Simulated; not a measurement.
**GeH4 (SMILES [H][Ge]([H])([H])[H]) at CCSD(T)/STO-3G**

Aim: the vertical singlet–triplet gap of GeH4 at CCSD(T)/STO-3G, from 2 runs. 

The results are computed with an electronic-structure code.

30 further runs of the same task are left out: 2 that didn't finish, 28 set aside as unsound or not needed.

**What is known from experiment.**

All the values below are taken from reference works and serve as general checks on a calculation rather than fine tests.

The Ge-H bond length of the tetrahedral molecule is given as 1.5251 Å, from infrared and Raman spectroscopy [2], and as 1.527 Å [1]. The two differ by about 0.002 Å, so either can serve as the reference for a computed geometry.

The fundamentals from vibrational spectroscopy are ν1 (a1) at 2106 cm⁻¹, ν2 (e) at 930.9 cm⁻¹, ν3 (t2) at 2113.6 cm⁻¹ and ν4 (t2) at 819.3 cm⁻¹ [3]. The antisymmetric stretch is also listed at 2114 cm⁻¹ [1]. In these older values the two stretches lie about 8 cm⁻¹ apart; later high-resolution work puts them closer still, within roughly 1 cm⁻¹, so their order is a poor test of a harmonic calculation. Against a static calculation, zero-point motion lengthens the bond by roughly 0.01 Å, and anharmonicity lowers the stretching fundamentals by roughly 80 cm⁻¹ from their harmonic values.

Soft X-ray absorption shows Ge 3p excitation lines at 124.7 and 129.7 eV [4]. These compare with energies of core-excited states, not with ground-state orbital energies.

The ⁷³Ge NMR shift is −283.7 ppm relative to Me4Ge [5], probably measured in the liquid or in solution rather than in the gas, so it is only a rough guide for the free molecule; a computed counterpart needs the shielding of both molecules at the same level of theory.

Two energies call for caution. The proton affinity, for formation of GeH5⁺, is 166.2 kcal/mol from work of 1980 [6]; it is tied to the scale of its time, and the later scale is higher. The first ionisation potential is listed as 11.33 eV [6], an old onset value well above the adiabatic threshold of about 10.5 eV from later photoionisation work, and it is not a sound reference for an adiabatic calculation.

Sources

[1] a printed reference work, on XH stretching frequencies of simple hydrides
[2] a printed reference work, on gas-phase molecular structures, bond lengths and angles
[3] a printed reference work, on vibrational frequencies of small polyatomic molecules
[4] a printed reference work, on synchrotron absorption and photoionization spectroscopy of molecules
[5] a printed reference work, on NMR chemical shifts of germanium, tin and lead
[6] a printed reference work, on gas-phase ion energetics and ionization potentials

This is context; the session makes no direct comparison.

**1. The molecule**

GeH4: 5 atoms, total charge 0, spin state singlet. As SMILES, `[H][Ge]([H])([H])[H]`. The shape comes from GFN2-xTB, which is rough for such elements, and wasn't checked as a minimum.

Bond lengths: Ge1–H2 1.482 Å, Ge1–H3 1.483 Å, Ge1–H4 1.482 Å, Ge1–H5 1.483 Å. Angles: H2–Ge1–H3 109.4°, H2–Ge1–H4 109.5°, H2–Ge1–H5 109.5°, H3–Ge1–H4 109.6°, H3–Ge1–H5 109.5°, H4–Ge1–H5 109.4°.

**2. A single-point energy at CCSD(T)/STO-3G**

input.yaml

```yaml
crystal:
  periodic: [false, false, false]
  atoms:
    - symbol: Ge
      position_ang: [0.000120, 0.000440, -0.000220]
    - symbol: H
      position_ang: [0.011480, -0.018150, 1.481920]
    - symbol: H
      position_ang: [1.394900, 0.010030, -0.503500]
    - symbol: H
      position_ang: [-0.707610, 1.213950, -0.473620]
    - symbol: H
      position_ang: [-0.698890, -1.206270, -0.504580]
basis:
  gaussian: {orbitals: STO-3G}
accuracy: high
scf: {omitted_lower_state_checks: [cluster_reference, increment]}
correlation: {method: ccsd_t, frozen_orbitals: {Ge: 9, H: 0}}
```

Launch:

```sh
dft run input.yaml --threads 1 --pin off --max-ram 2610MiB --events-out events.jsonl --progress --plain --runs-dir runs
```

Standard output, cut to the lines that bear on the results:

```text
Warning: RAYON_NUM_THREADS=1 ignored (pool sized by the plan → 1); use --threads N
Functional definition: HF
  name "HF"
[...]
290 factors; integrals over basis functions are off by at most 7.8e-9 eV
[...]
mean field -55894.52402687 eV, -2054.0858713182 hartree, gradient 5.5e-8 eV, S^2 0.000000; 0 other end points of the search recorded, 0 dependent functions left out
9 core orbitals not correlated: weight in the atoms' cores, before any rotation towards them, 1.000 or more for the frozen orbitals, at most 0.000 for the correlated occupied ones
reference -55894.52402687 eV, -2054.0858713182 hartree; 9, 9 occupied and 4, 4 virtual orbitals, 290 factors
second order -1.15341228 eV of doubles, -0.00000000 eV of singles
cycle   1  -1.50837918 eV  change   -3.5e-1 eV  update   4.9e-2
[...]
cycle  15  -1.70715577 eV  change   7.9e-10 eV  update   1.2e-9
perturbative correction -0.01297712 eV, -0.0004769004 hartree
Total energy: -55896.24415975 eV, -2054.1490850359 hartree
Checks for a lower state left out: cluster_reference, increment
```

Wall time 0.18 s (1 thread of Intel Xeon Platinum 8375C at 2.90GHz (Ice Lake), shared host).

**3. The triplet, same level**

input.yaml

```yaml
crystal:
  periodic: [false, false, false]
  atoms:
    - {symbol: Ge, position_ang: [0.000120, 0.000440, -0.000220]}
    - {symbol: H, position_ang: [0.011480, -0.018150, 1.481920]}
    - {symbol: H, position_ang: [1.394900, 0.010030, -0.503500]}
    - {symbol: H, position_ang: [-0.707610, 1.213950, -0.473620]}
    - {symbol: H, position_ang: [-0.698890, -1.206270, -0.504580]}
basis:
  gaussian:
    orbitals: STO-3G
magnetization:
  spin_polarized: true
  initial_magnetization: 2
correlation:
  method: ccsd_t
  frozen_orbitals: {Ge: 9, H: 0}
accuracy: high
scf:
  omitted_lower_state_checks: [cluster_reference, increment]
```

Launch:

```sh
dft run input.yaml --threads 1 --pin off --max-ram 2610MiB --events-out events.jsonl --progress --plain --runs-dir runs
```

Standard output:

```text
Warning: RAYON_NUM_THREADS=1 ignored (pool sized by the plan → 1); use --threads N
[... 15 lines left out ...]
9 core orbitals not correlated: weight in the atoms' cores, before any rotation towards them, 1.000 or more for the frozen orbitals, at most 0.000 for the correlated occupied ones
[... 52 lines left out ...]
WARN: these amplitudes may be one of several solutions (largest doubles amplitude 0.76, level shift 0.00 eV)
Total energy: -55883.59099241 eV, -2053.6840897128 hartree
Checks for a lower state left out: cluster_reference, increment
```

It took 0.6 s on 1 thread of Intel Xeon Platinum 8375C at 2.90GHz (Ice Lake), shared host.

**4. What came out**

Level: CCSD(T)/STO-3G, 9 core orbitals frozen.

```
                                            quantity           value
                               singlet: total energy  -2054.14909 Eh
singlet: correlation energy (9 core orbitals frozen)       -63.2 mEh
                             singlet: (T) correction       -0.48 mEh
                              singlet: T1 diagnostic           0.003
                               triplet: total energy  -2053.68409 Eh
triplet: correlation energy (9 core orbitals frozen)       -76.7 mEh
                             triplet: (T) correction       -9.73 mEh
          triplet: ⟨S²⟩ of the reference determinant           2.006
                              triplet: T1 diagnostic           0.065
    vertical energy of the triplet above the singlet       12.653 eV
```

In words: At this shape the triplet lies 12.65 eV (1221 kJ/mol) above the singlet. In a minimal basis such a difference can be off by several eV, whatever the method. The triples (singlet) make up 0.8 % of the correlation energy. The T1 diagnostic (triplet) of 0.065 is above the customary mark for such species, so a single reference may not serve. The triples (triplet) make up 12.7 % of the correlation energy.
